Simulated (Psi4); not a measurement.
# doublet [BCl3]+ at 5 levels

Aim: a comparison of 5 runs (U-wB97M-V/def2-SVPD, U-wB97X/def2-SVPD, UB3LYP/def2-SVPD, UBHLYP/def2-SVPD, UM06-2X/def2-SVPD) of doublet [BCl3]+. 

The calculation is run with Psi4 1.11.

**Experimental background.**

Boron trichloride is a planar, trigonal molecule (D₃h) in which three equal B–Cl σ bonds are supplemented by π donation from chlorine into the otherwise empty boron p orbital.

The bond length from gas electron diffraction is 1.742 Å [6]. An older compiled value, 1.72 ± 0.01 Å [5], is short against the modern distance of about 1.74 Å, and the diffraction value is to be preferred. Being averaged over vibration, the latter exceeds the equilibrium distance by some thousandths of an ångström, which matters at the precision quoted.

The π system and the chlorine lone pairs appear in compiled ultraviolet photoelectron data for the gas. The first ionisation, from the in-plane lone-pair orbital 1a₂′, has an adiabatic energy of 11.64 ± 0.02 eV and a vertical energy of 11.73 ± 0.01 eV [4]. For the band assigned to 1e″, the out-of-plane lone pairs, the corresponding energies are 12.19 ± 0.04 and 12.39 ± 0.02 eV [4]; this assignment is disputed, and another study gives the band to the in-plane orbital 3e′. The π-bonding orbital 1a₂″ follows at 14.22 ± 0.02 eV adiabatic and 14.42 ± 0.01 eV vertical [4]. The vertical energies are the ones to set beside a calculation that keeps the cation at the neutral geometry; the adiabatic ones call for a relaxed cation.

The strength of the bonds is reflected in the enthalpy of formation of the gas from the elements, compiled as −96.5 kcal/mol at 298 K [1, 2]. The value of −403.76 kJ/mol in another reference work [3] is the same figure in other units, so the three entries are best counted as one.

Sources

[1] a printed reference work, on thermochemical data for barium, beryllium, bismuth, boron compounds
[2] a printed reference work, on standard thermodynamic properties of inorganic and organic compounds
[3] a printed reference work, on standard thermodynamic data of inorganic and organic substances
[4] a printed reference work, on ultraviolet photoelectron ionization energies of small molecules
[5] a printed reference work, on bond lengths and angles of inorganic molecules
[6] a printed reference work, on gas-phase structures of small inorganic molecules

This is context; the session makes no direct comparison.

### Step 1. The system as given

The species is [BCl3]+ (4 atoms), meant as a doublet with charge +1. As SMILES of the parent species, `ClB(Cl)Cl`. The shape is that of a GFN2-xTB optimisation. That shape belongs to the parent species and isn't relaxed for this state.

Bond lengths: B1–Cl2 1.722 Å, B1–Cl3 1.723 Å, B1–Cl4 1.724 Å. Angles: Cl2–B1–Cl3 120.0°, Cl2–B1–Cl4 120.0°, Cl3–B1–Cl4 120.0°.

### Step 2. A single-point energy at U-wB97M-V/def2-SVPD (run 1)

calc.dat

```
memory 1.6 GB

molecule {
  1 2
  B
  Cl 1 1.721874
  Cl 1 1.722801 2 120.02893
  Cl 1 1.723984 2 119.996 3 179.38103
  units angstrom
  symmetry c1
}

set {
  basis                def2-SVPD
  reference            uks
  puream               true
  e_convergence        1e-09
  d_convergence        1e-08
  scf_type             pk
  dft_radial_points    99
  dft_spherical_points 590
  maxiter              200
}

e_tot, wfn = energy('wb97m-v', return_wfn=True)
```

On the command line:

```sh
psi4 -i calc.dat -o calc.out -n 1
```

calc.out:

```text
[...]
  Running in c1 symmetry.
[...]
  Nuclear repulsion =  232.068637666342681
[...]
  Multiplicity = 2
[...]
  Nalpha       = 28
  Nbeta        = 27
[...]
    Number of basis functions: 101
[...]
   @UKS iter   1: -1404.62782481687941    4.61550e-01   1.66600e-03 ADIIS/DIIS
[...]
   @UKS iter  13: -1404.64711951953336   -5.82077e-11   7.21710e-09 DIIS
[...]
   @S^2 Observed:                7.547043290E-01
[...]
  @UKS Final Energy: -1404.64711951953336
   => Energetics <=
    Nuclear Repulsion Energy =            232.0686376663426813
    One-Electron Energy =               -2385.8784452491918273
    Two-Electron Energy =                 817.1144532811210865
    DFT Exchange-Correlation Energy =     -68.1793857623339505
    Empirical Dispersion Energy =           0.0000000000000000
    VV10 Nonlocal Energy =                  0.2276205445288881
    Total Energy =                      -1404.6471195195333621
[...]
 Multipole Moments:
 ------------------------------------------------------------------------------------
     Multipole            Electronic (a.u.)      Nuclear  (a.u.)        Total (a.u.)
 ------------------------------------------------------------------------------------
 L = 1.  Multiply by 2.5417464519 to convert [e a0] to [Debye]
 Dipole X            :         -0.0059216            0.0032380           -0.0026837
 Dipole Y            :         -0.0011811           -0.0002876           -0.0014687
 Dipole Z            :         -0.0017658           -0.0004351           -0.0022010
 Magnitude           :                                                    0.0037687
[...]
```

Wall time 44 s (1 thread of Intel Xeon 6975P-C (Granite Rapids), shared host); peak memory 0.86 GiB.

### Step 3. Energy and gradient at U-wB97X/def2-SVPD (run 2)

calc.inp

```
memory 1600 MB

molecule {
  1 2
  B      0.000530     0.000400     0.004030
  Cl     1.722160    -0.027500     0.011870
  Cl    -0.837250     1.505610    -0.018540
  Cl    -0.885440    -1.478510     0.002640
  symmetry c1
  no_reorient
  no_com
}

set {
  reference            uks
  puream               true
  e_convergence        1e-09
  d_convergence        1e-08
  scf_type             pk
  dft_radial_points    99
  dft_spherical_points 590
  maxiter              200
}

E, wfn = gradient('wb97x/def2-SVPD', return_wfn=True)
oeprop(wfn, 'WIBERG_LOWDIN_INDICES', 'LOWDIN_CHARGES', 'QUADRUPOLE')
print_variables()
```

On the command line:

```sh
psi4 calc.inp calc.out -n 1
```

calc.out:

```text
[...]
  Running in c1 symmetry.
[...]
  Nuclear repulsion =  232.068676989029029
[...]
  Multiplicity = 2
[...]
  Nalpha       = 28
  Nbeta        = 27
[...]
    Number of basis functions: 101
[...]
   @UKS iter   1: -1404.67699122234580    4.53078e-01   1.77947e-03 DIIS/ADIIS
[...]
   @UKS iter  14: -1404.69931197180517   -3.63798e-12   5.62088e-09 DIIS
[...]
   @S^2 Observed:                7.565873309E-01
[...]
  @UKS Final Energy: -1404.69931197180517
   => Energetics <=
    Nuclear Repulsion Energy =            232.0686769890290293
    One-Electron Energy =               -2386.1297023266961332
    Two-Electron Energy =                 816.7751187655919693
    DFT Exchange-Correlation Energy =     -67.4134053997300100
    Empirical Dispersion Energy =           0.0000000000000000
    VV10 Nonlocal Energy =                  0.0000000000000000
    Total Energy =                      -1404.6993119718051730
[...]
  -Total Gradient:
     Atom            X                  Y                   Z
    ------   -----------------  -----------------  -----------------
       1        0.000328213355     0.000211649805     0.000591439173
       2        0.000203054122     0.000071744207    -0.000196753352
       3       -0.000138013799     0.000521675483    -0.000204108074
       4       -0.000402761578    -0.000795869920    -0.000196791907
[...]
```

Run time: 22 s. Hardware: 1 thread of Intel Xeon 6975P-C (Granite Rapids), shared host; peak memory 0.78 GiB.

Runs 3 to 4 aren't shown in full; the table further down has their settings and results.

### Step 4. Energy and forces at UM06-2X/def2-SVPD (run 5)

bcl3.json

```json
{
  "schema_name": "qcschema_input",
  "schema_version": 1,
  "molecule": {
    "schema_name": "qcschema_molecule",
    "schema_version": 2,
    "symbols": ["B", "Cl", "Cl", "Cl"],
    "geometry": [0.00100155, 0.00075589, 0.0076156, 3.25441074, -0.05196747, 0.02243105, -1.5821732, 2.84519055, -0.03503552, -1.6732391, -2.79397897, 0.00498888],
    "molecular_charge": 1,
    "molecular_multiplicity": 2,
    "fix_symmetry": "c1"
  },
  "driver": "gradient",
  "model": {
    "method": "m06-2x",
    "basis": "def2-SVPD"
  },
  "keywords": {
    "reference": "uks",
    "puream": true,
    "e_convergence": 1e-09,
    "d_convergence": 1e-08,
    "scf_type": "pk",
    "dft_radial_points": 99,
    "dft_spherical_points": 590,
    "maxiter": 200
  }
}
```

On the command line:

```sh
psi4 --qcschema bcl3.json -n 1 --memory 1600MB
```

stdout:

```text
[...]
  Running in c1 symmetry.
[...]
  Nuclear repulsion =  232.068677191044230
[...]
  Multiplicity = 2
[...]
  Nalpha       = 28
  Nbeta        = 27
[...]
    Number of basis functions: 101
[...]
   @UKS iter   1: -1404.65461900674700    5.11335e-01   1.12891e-03 DIIS/ADIIS
[...]
   @UKS iter  14: -1404.66329635615057   -4.54747e-12   6.70741e-09 DIIS
[...]
   @S^2 Observed:                7.563169522E-01
[...]
  @UKS Final Energy: -1404.66329635615057
   => Energetics <=
    Nuclear Repulsion Energy =            232.0686771910442303
    One-Electron Energy =               -2386.2049828230187813
    Two-Electron Energy =                 791.3519678841935274
    DFT Exchange-Correlation Energy =     -41.8789586083693877
    Empirical Dispersion Energy =           0.0000000000000000
    VV10 Nonlocal Energy =                  0.0000000000000000
    Total Energy =                      -1404.6632963561505676
[...]
  -Total Gradient:
     Atom            X                  Y                   Z
    ------   -----------------  -----------------  -----------------
       1        0.000356827901     0.000246732111     0.000584150874
       2       -0.000867454517     0.000092427548    -0.000196982508
       3        0.000444134169    -0.000509145314    -0.000183595512
       4        0.000177776049     0.000150444170    -0.000191559265
[...]
```

The result, in JSON:

```text
{
 "driver": "gradient",
 "model": {
  "method": "m06-2x",
  "basis": "def2-SVPD"
 },
 "success": true,
 "return_result": [0.0003568279008971077, 0.00024673211081013553, 0.0005841508743646862, -0.0008674545170941073, 9.242754789624309e-05, -0.00019698250784357932, 0.0004441341686256539, -0.0005091453143969971, -0.00018359551172373884, 0.0001777760487774449, 0.0001504441702668835, -0.00019155926494019448],
 "properties": {
  "calcinfo_nbasis": 101,
  "calcinfo_nmo": 101,
  "calcinfo_nalpha": 28,
  "calcinfo_nbeta": 27,
  "calcinfo_natom": 4,
  "nuclear_repulsion_energy": 232.06867719104423,
  "return_energy": -1404.6632963561506,
  "return_gradient": [0.0003568279008971077, 0.00024673211081013553, 0.0005841508743646862, -0.0008674545170941073, 9.242754789624309e-05, -0.00019698250784357932, 0.0004441341686256539, -0.0005091453143969971, -0.00018359551172373884, 0.0001777760487774449, 0.0001504441702668835, -0.00019155926494019448],
  "scf_one_electron_energy": -2386.204982823019,
  "scf_two_electron_energy": 791.3519678841935,
  "scf_xc_energy": -41.87895860836939,
  "scf_dipole_moment": [-0.002375795861988994, -0.0013523945326573417, 0.0028233485646419216],
  "scf_total_energy": -1404.6632963561506,
  "scf_total_gradient": [0.0003568279008971077, 0.00024673211081013553, 0.0005841508743646862, -0.0008674545170941073, 9.242754789624309e-05, -0.00019698250784357932, 0.0004441341686256539, -0.0005091453143969971, -0.00018359551172373884, 0.0001777760487774449, 0.0001504441702668835, -0.00019155926494019448],
  "scf_iterations": 14
 }
}
```

Run time: 29 s. Hardware: 1 thread of Intel Xeon 6975P-C (Granite Rapids), shared host; peak memory 0.76 GiB.

### Step 5. All runs side by side

| run | level | task | energy (Eh) | HOMO energy (eV) | LUMO energy (eV) | ⟨S²⟩ | wall time |
| --- | --- | --- | --- | --- | --- | --- | --- |
| 1 | U-wB97M-V/def2-SVPD | energy | -1404.647120 | -17.93 | -12.06 | 0.755 | 44 s |
| 2 | U-wB97X/def2-SVPD | gradient | -1404.699312 | -18.01 | -12.10 | 0.757 | 22 s |
| 3 | UB3LYP/def2-SVPD | gradient | -1404.768948 | -15.73 | -13.68 | 0.753 | 16 s |
| 4 | UBHLYP/def2-SVPD | energy | -1404.699301 | -16.70 | -12.99 | 0.759 | 14 s |
| 5 | UM06-2X/def2-SVPD | gradient | -1404.663296 | -16.89 | -13.09 | 0.756 | 29 s |

### Step 6. What came out

| quantity | value |
| --- | --- |
| run 5: total energy | -1404.66330 Eh |
| run 5: HOMO energy (highest over α and β) | -16.89 eV |
| run 5: LUMO energy (lowest over α and β) | -13.09 eV |
| run 5: ⟨S²⟩ | 0.756 |
| run 5: largest force on an atom | 0.046 eV/Å |

What this shows: Totals of different functionals can't be ranked against each other. All runs together took 2.1 min, the longest 44 s.
